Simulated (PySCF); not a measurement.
# One shape, several levels: AsH3 (arsine)

Aim: a comparison of 6 runs (HF/3-21G, HF/pcseg-1, HF/def2-SVP, r2SCAN/def2-TZVP, B3LYP/pcseg-2, CCSD/cc-pVDZ) of AsH3 (arsine). The job is set up through a Python script.

The calculation is run with PySCF 2.14.0.

**What is known from experiment.**

The values below, all compiled in reference works, refer to gaseous AsH₃ unless AsD₃ is named. The equilibrium As–H distance from microwave and infrared spectroscopy is 1.511 Å, with an equilibrium H–As–H angle of 92.1° [7]; this geometry is the direct counterpart of an optimised structure. Other compiled distances are 152 pm [6] and 1.5192 ± 0.002 Å, the latter being the lower end of a reported range [5]. Other values for the angle are 91.8° [8] and 91.6° [9]. A rotational constant of 3.723 cm⁻¹ is also listed [15], but it is an old value and lies below the usual B₀, near 3.75 cm⁻¹. The dipole moment is given as 0.22 D [13], which agrees with the usual value, and as 0.20 D [14], which is slightly low. The ⁷⁵As quadrupole coupling constant e²Qq is −160.1 ± 0.4 MHz in AsH₃ and −165.9 ± 0.4 MHz in AsD₃ [13]. Both are old values, and later work on AsH₃ gives a magnitude larger by roughly 2 to 3 MHz, well outside the quoted uncertainty.

The fundamentals of AsH₃ are listed as ν₁ = 2116, ν₂ = 905, ν₃ = 2123 and ν₄ = 1003 cm⁻¹ [13]. A second set, from infrared and Raman spectra of the gas, has ν₁ = 2122, ν₂ = 906 and ν₄ = 1005 cm⁻¹ [12]. For ν₁ the lower value is the closer to modern work, while both values of ν₄ are a few cm⁻¹ too high. For AsD₃ the fundamentals are ν₁ = 1523, ν₂ = 660, ν₃ = 1529 and ν₄ = 714 cm⁻¹ [13]. Anharmonicity matters most for the stretches: harmonic frequencies should lie above the observed ones by roughly 90 cm⁻¹ in AsH₃ and by about half as much in AsD₃. Ultraviolet photoelectron spectroscopy gives two sets of energies for ionisation from the 2a₁ orbital, which leaves the ion in its ²A₁ state. The adiabatic values are 9.89 ± 0.01 and 10.06 ± 0.03 eV, and the vertical ones 10.51 ± 0.01 and 10.58 ± 0.02 eV [11]. The adiabatic pair thus differs by 0.17 eV, far more than the stated uncertainties. For the ²E ion state the adiabatic and vertical energies are 11.9 ± 0.1 and 12.9 ± 0.1 eV [11]. The ultraviolet absorption of the neutral molecule has a maximum at 183 nm [10]. The enthalpy of formation from the elements at 298 K is 15.88 kcal/mol [1], also given as 15.9 kcal/mol [2]; at 0 K it is 17.70 kcal/mol [3]. The standard molar entropy at 298.15 K is 222.78 J/(mol K) [4]. The dissociation energy of the H₂As–H bond is listed as 319.2 kJ/mol [10], which is best read as a bond enthalpy near room temperature. A static well depth would be higher by roughly 20 kJ/mol, mainly because zero-point energy is lost when the bond breaks.

Sources

[1] a printed reference work, on standard thermochemical properties of inorganic compounds
[2] a printed reference work, on standard thermodynamic properties of elements and inorganic compounds
[3] a printed reference work, on standard thermochemical data for arsenic and barium compounds
[4] a printed reference work, on thermodynamic functions of common elements and compounds
[5] a printed reference work, on bonding and structure of organoarsenic and organoantimony compounds
[6] a printed reference work, on bonding and hybridisation in main-group hydrides
[7] a printed reference work, on gas-phase structures of small inorganic molecules
[8] a printed reference work, on bond lengths and angles of gas-phase molecules
[9] a printed reference work, on XH stretching frequencies of simple hydrides
[10] a printed reference work, on structure and properties of AH3 type molecules
[11] a printed reference work, on ultraviolet photoelectron ionization energies of small molecules
[12] a printed reference work, on spectroscopy and analysis of organoarsenic and related compounds
[13] a printed reference work, on properties of arsenic, antimony and bismuth trihydrides
[14] a printed reference work, on dipole moments and liquid properties of inorganic substances
[15] a printed reference work, on rotational constants and geometries of four-atomic molecules

The runs below aren't set against these values.

### 1 Starting point

AsH3: 4 atoms, total charge 0, spin state singlet. SMILES: `[AsH3]`. Geometry: relaxed at PBE0-D4/def2-TZVP.

Bond lengths: As1–H2 1.522 Å, As1–H3 1.522 Å, As1–H4 1.522 Å. Angles: H2–As1–H3 92.0°, H2–As1–H4 92.0°, H3–As1–H4 92.0°.

### 2 Energy and gradient at HF/3-21G (run 1)

job.py reads:

```python
# [AsH3]
from pyscf import gto, scf

mol = gto.Mole()
mol.atom = [
    ('As', (-0.215800, 0.487600, -0.346000)),
    ('H', (0.349900, 0.630300, 1.059400)),
    ('H', (-1.068000, -0.705500, 0.061100)),
    ('H', (0.933900, -0.412500, -0.774500)),
]
mol.verbose = 4
mol.max_memory = 1860
mol.basis = '3-21g'
mol.charge = 0
mol.build()

hf = scf.RHF(mol)
hf.conv_tol = 1e-10
hf.kernel()
if not hf.converged:
    hf = hf.newton().run(hf.mo_coeff, hf.mo_occ)

e_tot = hf.e_tot
print('Final energy', e_tot)
grad = hf.nuc_grad_method().kernel()
hf.analyze()
```

Command:

```console
$ OMP_NUM_THREADS=1 python job.py
```

The log of the run:

```text
PySCF version 2.14.0

[INPUT] num. atoms = 4
[INPUT] num. electrons = 36
[INPUT] charge = 0
[INPUT] spin (= nelec alpha-beta = 2S) = 0
[INPUT] symmetry False subgroup None
[INPUT] Mole.unit = angstrom
[INPUT] Symbol           X                Y                Z      unit          X                Y                Z       unit  Magmom
[INPUT]  1 As    -0.215800000000   0.487600000000  -0.346000000000 AA   -0.407802897681   0.921430458338  -0.653845239100 Bohr   0.0
[INPUT]  2 H      0.349900000000   0.630300000000   1.059400000000 AA    0.661215170985   1.191094376313   2.001975856364 Bohr   0.0
[INPUT]  3 H     -1.068000000000  -0.705500000000   0.061100000000 AA   -2.018227501035  -1.333201780881   0.115462266211 Bohr   0.0
[INPUT]  4 H      0.933900000000  -0.412500000000  -0.774500000000 AA    1.764815227731  -0.779512026383  -1.463592883476 Bohr   0.0

nuclear repulsion = 35.1531779532257
number of shells = 16
number of NR pGTOs = 63
number of NR cGTOs = 28
basis = 3-21g
ecp = {}

[... 36 lines left out ...]
Final energy -2225.128080324845
[... 13 lines left out ...]
One-electron Energy =                -3176.133000153979992
[... 2 lines left out ...]
DFT Exchange-Correlation Energy =      -82.576809745779315
[... 4 lines left out ...]
MO #3   energy= -49.7090008547007  occ= 2
[... 2 lines left out ...]
MO #6   energy= -7.97047584304433  occ= 2
[... 2 lines left out ...]
MO #9   energy= -5.79106682108255  occ= 2
[... 2 lines left out ...]
MO #12  energy= -2.01817037129369  occ= 2
[... 2 lines left out ...]
MO #15  energy= -0.837768710602946 occ= 2
[... 2 lines left out ...]
MO #18  energy= -0.376141155533444 occ= 2
[... 2 lines left out ...]
MO #21  energy= 0.266475688248443  occ= 0
[... 2 lines left out ...]
MO #24  energy= 0.581323278122773  occ= 0
MO #25  energy= 0.699778917653634  occ= 0
MO #26  energy= 1.23080760043265   occ= 0
MO #27  energy= 1.27196550008637   occ= 0
MO #28  energy= 1.27196835731191   occ= 0
 ** Mulliken pop on meta-lowdin orthogonal AOs  **
 ** Mulliken pop  **
pop of  0 As 1s           2.00000
pop of  0 As 2s           1.99997
pop of  0 As 3s           1.99974
pop of  0 As 4s           1.57332
pop of  0 As 5s           0.00272
pop of  0 As 2px          1.99998
pop of  0 As 2py          1.99998
pop of  0 As 2pz          1.99998
pop of  0 As 3px          1.99983
pop of  0 As 3py          1.99985
pop of  0 As 3pz          1.99984
pop of  0 As 4px          0.95161
pop of  0 As 4py          1.22344
pop of  0 As 4pz          1.05560
pop of  0 As 5px          0.01132
pop of  0 As 5py          0.00688
pop of  0 As 5pz          0.00962
pop of  0 As 3dxy         1.99807
pop of  0 As 3dyz         1.99960
pop of  0 As 3dz^2        1.99853
pop of  0 As 3dxz         1.99908
pop of  0 As 3dx2-y2      1.99981
pop of  1 H 1s            1.05505
pop of  1 H 2s            0.00203
pop of  2 H 1s            1.05505
pop of  2 H 2s            0.00203
pop of  3 H 1s            1.05505
pop of  3 H 2s            0.00203
 ** Mulliken atomic charges  **
charge of    0As =      0.17124
charge of    1H =     -0.05708
charge of    2H =     -0.05708
charge of    3H =     -0.05708
Dipole moment(X, Y, Z, Debye):  0.18505, -0.41829,  0.29679
```

Wall time 0.83 s (1 thread of Arm Neoverse V2, shared host); peak memory 0.12 GiB.

### 3 Energy and gradient at HF/pcseg-1 (run 2)

run.py reads:

```python
import pyscf.grad
from pyscf import gto, scf

mol = gto.M(
    atom='''
As  -0.215800   0.487600  -0.346000
H    0.349900   0.630300   1.059400
H   -1.068000  -0.705500   0.061100
H    0.933900  -0.412500  -0.774500
''',
    basis='pcseg-1',
    max_memory=1860,
    verbose=4,
    charge=0,
)

mf = scf.RHF(mol)
mf.conv_tol = 1e-10
mf.kernel()
if not mf.converged:
    mf = mf.newton().run(mf.mo_coeff, mf.mo_occ)

e_tot = mf.e_tot
print(f'total energy: {e_tot:.8f} hartree')
grad = mf.Gradients().kernel()
mf.analyze()
```

Command:

```console
$ OMP_NUM_THREADS=1 python run.py
```

The log of the run:

```text
PySCF version 2.14.0

[INPUT] num. atoms = 4
[INPUT] num. electrons = 36
[INPUT] charge = 0
[INPUT] spin (= nelec alpha-beta = 2S) = 0
[INPUT] symmetry False subgroup None
[INPUT] Mole.unit = angstrom
[INPUT] Symbol           X                Y                Z      unit          X                Y                Z       unit  Magmom
[INPUT]  1 As    -0.215800000000   0.487600000000  -0.346000000000 AA   -0.407802897681   0.921430458338  -0.653845239100 Bohr   0.0
[INPUT]  2 H      0.349900000000   0.630300000000   1.059400000000 AA    0.661215170985   1.191094376313   2.001975856364 Bohr   0.0
[INPUT]  3 H     -1.068000000000  -0.705500000000   0.061100000000 AA   -2.018227501035  -1.333201780881   0.115462266211 Bohr   0.0
[INPUT]  4 H      0.933900000000  -0.412500000000  -0.774500000000 AA    1.764815227731  -0.779512026383  -1.463592883476 Bohr   0.0

nuclear repulsion = 35.1531779532257
number of shells = 9
number of NR pGTOs = 103
number of NR cGTOs = 42
basis = pcseg-1
ecp = {}

[... 52 lines left out ...]
One-electron Energy =                -3186.126838279742060
[... 6 lines left out ...]
MO #2   energy= -56.2560973434011  occ= 2
[... 4 lines left out ...]
MO #7   energy= -5.89625300563161  occ= 2
[... 4 lines left out ...]
MO #12  energy= -2.12623604934569  occ= 2
[... 4 lines left out ...]
MO #17  energy= -0.495801852053968 occ= 2
[... 4 lines left out ...]
MO #22  energy= 0.396199168331005  occ= 0
[... 4 lines left out ...]
MO #27  energy= 0.517212235700443  occ= 0
[... 4 lines left out ...]
MO #32  energy= 1.05451559411556   occ= 0
[... 4 lines left out ...]
MO #37  energy= 2.32418106832036   occ= 0
[... 4 lines left out ...]
MO #42  energy= 2.63739498613236   occ= 0
[... 10 lines left out ...]
pop of  0 As 3px          1.99994
pop of  0 As 3py          1.99995
pop of  0 As 3pz          1.99995
pop of  0 As 4px          0.97074
pop of  0 As 4py          1.24557
pop of  0 As 4pz          1.07588
pop of  0 As 5px          0.00791
pop of  0 As 5py          0.00473
pop of  0 As 5pz          0.00670
pop of  0 As 3dxy         1.99978
pop of  0 As 3dyz         1.99993
pop of  0 As 3dz^2        1.99983
pop of  0 As 3dxz         1.99988
pop of  0 As 3dx2-y2      1.99995
pop of  0 As 4dxy         0.01008
pop of  0 As 4dyz         0.00227
pop of  0 As 4dz^2        0.00797
pop of  0 As 4dxz         0.00458
pop of  0 As 4dx2-y2      0.00143
pop of  1 H 1s            1.02431
pop of  1 H 2s            0.00424
pop of  1 H 2px           0.00058
pop of  1 H 2py           0.00009
pop of  1 H 2pz           0.00311
pop of  2 H 1s            1.02431
pop of  2 H 2s            0.00424
pop of  2 H 2px           0.00100
pop of  2 H 2py           0.00240
pop of  2 H 2pz           0.00038
pop of  3 H 1s            1.02431
pop of  3 H 2s            0.00423
pop of  3 H 2px           0.00206
pop of  3 H 2py           0.00146
pop of  3 H 2pz           0.00026
 ** Mulliken atomic charges  **
charge of    0As =      0.09698
charge of    1H =     -0.03233
charge of    2H =     -0.03233
charge of    3H =     -0.03233
Dipole moment(X, Y, Z, Debye):  0.16617, -0.37563,  0.26653
```

Run time: 1.9 s. Hardware: 1 thread of Arm Neoverse V2, shared host; peak memory 0.12 GiB.

### 4 Energy and forces at HF/def2-SVP (run 3)

job.py reads:

```python
from pyscf import gto, scf

system = gto.M(
    atom='As -0.215800 0.487600 -0.346000; H 0.349900 0.630300 1.059400; H -1.068000 -0.705500 0.061100; H 0.933900 -0.412500 -0.774500',
    spin=0,
    max_memory=1860,
    verbose=4,
    charge=0,
    basis='def2-svp',
)

hf = scf.RHF(system)
hf.conv_tol = 1e-10
hf.kernel()
if not hf.converged:
    hf = hf.newton().run(hf.mo_coeff, hf.mo_occ)

etot = hf.e_tot
print('E = %.10f Eh' % etot)
grad = hf.nuc_grad_method().kernel()
hf.analyze()
```

Command:

```console
$ OMP_NUM_THREADS=1 python job.py
```

The log of the run:

```text
PySCF version 2.14.0

[INPUT] num. atoms = 4
[INPUT] num. electrons = 36
[INPUT] charge = 0
[INPUT] spin (= nelec alpha-beta = 2S) = 0
[INPUT] symmetry False subgroup None
[INPUT] Mole.unit = angstrom
[INPUT] Symbol           X                Y                Z      unit          X                Y                Z       unit  Magmom
[INPUT]  1 As    -0.215800000000   0.487600000000  -0.346000000000 AA   -0.407802897681   0.921430458338  -0.653845239100 Bohr   0.0
[INPUT]  2 H      0.349900000000   0.630300000000   1.059400000000 AA    0.661215170985   1.191094376313   2.001975856364 Bohr   0.0
[INPUT]  3 H     -1.068000000000  -0.705500000000   0.061100000000 AA   -2.018227501035  -1.333201780881   0.115462266211 Bohr   0.0
[INPUT]  4 H      0.933900000000  -0.412500000000  -0.774500000000 AA    1.764815227731  -0.779512026383  -1.463592883476 Bohr   0.0

nuclear repulsion = 35.1531779532257
number of shells = 21
number of NR pGTOs = 95
number of NR cGTOs = 47
basis = def2-svp
ecp = {}

[... 52 lines left out ...]
One-electron Energy =                -3186.355623489633217
[... 6 lines left out ...]
MO #2   energy= -56.283116567137   occ= 2
[... 4 lines left out ...]
MO #7   energy= -5.87708901588567  occ= 2
[... 4 lines left out ...]
MO #12  energy= -2.1056825486795   occ= 2
[... 4 lines left out ...]
MO #17  energy= -0.49429266624038  occ= 2
[... 4 lines left out ...]
MO #22  energy= 0.452021803214489  occ= 0
[... 4 lines left out ...]
MO #27  energy= 0.589372007957433  occ= 0
[... 4 lines left out ...]
MO #32  energy= 1.10809221623082   occ= 0
[... 4 lines left out ...]
MO #37  energy= 1.90944638955046   occ= 0
[... 4 lines left out ...]
MO #42  energy= 2.32957637995522   occ= 0
[... 4 lines left out ...]
MO #47  energy= 3.34859896308026   occ= 0
[... 15 lines left out ...]
pop of  0 As 4pz          1.05981
pop of  0 As 5px          0.01002
pop of  0 As 5py          0.00600
pop of  0 As 5pz          0.00848
pop of  0 As 3dxy         1.99987
pop of  0 As 3dyz         1.99996
pop of  0 As 3dz^2        1.99990
pop of  0 As 3dxz         1.99993
pop of  0 As 3dx2-y2      1.99997
pop of  0 As 4dxy         0.00798
pop of  0 As 4dyz         0.00173
pop of  0 As 4dz^2        0.00629
pop of  0 As 4dxz         0.00365
pop of  0 As 4dx2-y2      0.00106
pop of  0 As 5dxy         0.00080
pop of  0 As 5dyz         0.00016
pop of  0 As 5dz^2        0.00061
pop of  0 As 5dxz         0.00038
pop of  0 As 5dx2-y2      0.00008
pop of  1 H 1s            1.03821
pop of  1 H 2s            0.00304
pop of  1 H 2px           0.00069
pop of  1 H 2py           0.00007
pop of  1 H 2pz           0.00386
pop of  2 H 1s            1.03821
pop of  2 H 2s            0.00304
pop of  2 H 2px           0.00121
pop of  2 H 2py           0.00296
pop of  2 H 2pz           0.00044
pop of  3 H 1s            1.03821
pop of  3 H 2s            0.00304
pop of  3 H 2px           0.00254
pop of  3 H 2py           0.00179
pop of  3 H 2pz           0.00029
 ** Mulliken atomic charges  **
charge of    0As =      0.13760
charge of    1H =     -0.04587
charge of    2H =     -0.04587
charge of    3H =     -0.04587
Dipole moment(X, Y, Z, Debye):  0.14294, -0.32313,  0.22927
```

It took 1.4 s on 1 thread of Arm Neoverse V2, shared host; peak memory 0.12 GiB.

Runs 4 to 5 aren't shown in full; the table further down has their settings and results.

### 5 A single-point energy at CCSD/cc-pVDZ (run 6)

mol.xyz reads:

```xyz
4
AsH3
As    -0.215800     0.487600    -0.346000
H      0.349900     0.630300     1.059400
H     -1.068000    -0.705500     0.061100
H      0.933900    -0.412500    -0.774500
```

job.py reads:

```python
# [AsH3]
from pyscf import gto, cc

mol = gto.M(
    atom='mol.xyz',
    spin=0,
    charge=0,
    max_memory=1860,
    verbose=4,
    basis='cc-pvdz',
)

calc0 = mol.RHF()
calc0.conv_tol = 1e-10
calc0.kernel()
if not calc0.converged:
    calc0 = calc0.newton().run(calc0.mo_coeff, calc0.mo_occ)

mycc = cc.CCSD(calc0, frozen=9)
mycc.kernel()
e_final = mycc.e_tot
print('Final energy', e_final)
calc0.analyze()
```

Command:

```console
$ OMP_NUM_THREADS=1 python job.py
```

The log of the run:

```text
PySCF version 2.14.0

[INPUT] num. atoms = 4
[INPUT] num. electrons = 36
[INPUT] charge = 0
[INPUT] spin (= nelec alpha-beta = 2S) = 0
[INPUT] symmetry False subgroup None
[INPUT] Mole.unit = angstrom
[INPUT] Symbol           X                Y                Z      unit          X                Y                Z       unit  Magmom
[INPUT]  1 As    -0.215800000000   0.487600000000  -0.346000000000 AA   -0.407802897681   0.921430458338  -0.653845239100 Bohr   0.0
[INPUT]  2 H      0.349900000000   0.630300000000   1.059400000000 AA    0.661215170985   1.191094376313   2.001975856364 Bohr   0.0
[INPUT]  3 H     -1.068000000000  -0.705500000000   0.061100000000 AA   -2.018227501035  -1.333201780881   0.115462266211 Bohr   0.0
[INPUT]  4 H      0.933900000000  -0.412500000000  -0.774500000000 AA    1.764815227731  -0.779512026383  -1.463592883476 Bohr   0.0

nuclear repulsion = 35.1531779532257
number of shells = 15
number of NR pGTOs = 98
number of NR cGTOs = 42
basis = cc-pvdz
ecp = {}

[... 50 lines left out ...]
Init t2, MP2 energy = -2236.04160138472  E_corr(MP2) -0.143018704186086
[... 16 lines left out ...]
One-electron Energy =                -3185.875749040223127
[... 6 lines left out ...]
MO #2   energy= -56.3494326123447  occ= 2
[... 4 lines left out ...]
MO #7   energy= -5.89900825371179  occ= 2
[... 4 lines left out ...]
MO #12  energy= -2.12111188817512  occ= 2
[... 4 lines left out ...]
MO #17  energy= -0.492957748681699 occ= 2
[... 4 lines left out ...]
MO #22  energy= 0.459370664679493  occ= 0
[... 4 lines left out ...]
MO #27  energy= 0.616478849051771  occ= 0
[... 4 lines left out ...]
MO #32  energy= 1.11906551115836   occ= 0
[... 4 lines left out ...]
MO #37  energy= 1.77384061288914   occ= 0
[... 4 lines left out ...]
MO #42  energy= 2.23443405067858   occ= 0
[... 10 lines left out ...]
pop of  0 As 3px          1.99996
pop of  0 As 3py          1.99997
pop of  0 As 3pz          1.99996
pop of  0 As 4px          0.95563
pop of  0 As 4py          1.23118
pop of  0 As 4pz          1.06104
pop of  0 As 5px          0.01052
pop of  0 As 5py          0.00631
pop of  0 As 5pz          0.00891
pop of  0 As 3dxy         1.99980
pop of  0 As 3dyz         1.99991
pop of  0 As 3dz^2        1.99984
pop of  0 As 3dxz         1.99987
pop of  0 As 3dx2-y2      1.99994
pop of  0 As 4dxy         0.00871
pop of  0 As 4dyz         0.00190
pop of  0 As 4dz^2        0.00686
pop of  0 As 4dxz         0.00400
pop of  0 As 4dx2-y2      0.00116
pop of  1 H 1s            1.03578
pop of  1 H 2s            0.00314
pop of  1 H 2px           0.00072
pop of  1 H 2py           0.00008
pop of  1 H 2pz           0.00398
pop of  2 H 1s            1.03578
pop of  2 H 2s            0.00314
pop of  2 H 2px           0.00124
pop of  2 H 2py           0.00308
pop of  2 H 2pz           0.00047
pop of  3 H 1s            1.03578
pop of  3 H 2s            0.00314
pop of  3 H 2px           0.00262
pop of  3 H 2py           0.00187
pop of  3 H 2pz           0.00030
 ** Mulliken atomic charges  **
charge of    0As =      0.13113
charge of    1H =     -0.04371
charge of    2H =     -0.04371
charge of    3H =     -0.04371
Dipole moment(X, Y, Z, Debye):  0.12582, -0.28444,  0.20183
```

Run time: 1.1 s. Hardware: 1 thread of Arm Neoverse V2, shared host; peak memory 0.13 GiB.

### 6 All runs side by side

```
run             level  integration grid      task   energy (Eh)  dipole moment (D) of the reference  HOMO energy (eV)  LUMO energy (eV)  wall time
  1          HF/3-21G                 –  gradient  -2225.128080                                0.55            -10.24              4.31     0.83 s
  2        HF/pcseg-1                 –  gradient  -2235.636318                                0.49            -10.41              4.05      1.9 s
  3       HF/def2-SVP                 –  gradient  -2235.650911                                0.42            -10.36              4.15      1.4 s
  4  r2SCAN/def2-TZVP                 5  gradient  -2237.648988                                0.38             -6.98              0.09       12 s
  5     B3LYP/pcseg-2                 5  gradient  -2237.757620                                0.26             -7.67              0.18       17 s
  6      CCSD/cc-pVDZ                 –    energy  -2236.068314                                0.37            -10.35              4.11      1.1 s
```

### 7 Outcome

| quantity | value |
| --- | --- |
| run 6: total energy | -2236.06831 Eh |
| run 6: dipole moment (Hartree–Fock density) | 0.37 D |
| run 6: HOMO energy (Hartree–Fock orbitals) | -10.35 eV |
| run 6: LUMO energy (Hartree–Fock orbitals) | 4.11 eV |
| run 6: HOMO–LUMO gap (Hartree–Fock orbitals) | 14.46 eV |
| run 6: correlation energy (9 core orbitals frozen) | -169.7 mEh |
| run 6: T1 diagnostic | 0.008 |

Over runs 1, 2, 3, 4, 5 the dipole moment (its size) runs from 0.26 D (B3LYP/pcseg-2) to 0.55 D (HF/3-21G). The two ends differ in method and basis. Over runs 1, 2, 3, 4, 5 the HOMO–LUMO gap runs from 7.06 eV (r2SCAN/def2-TZVP) to 14.54 eV (HF/3-21G). Totals of different functionals can't be ranked against each other. All runs together took 34 s, the longest 17 s.
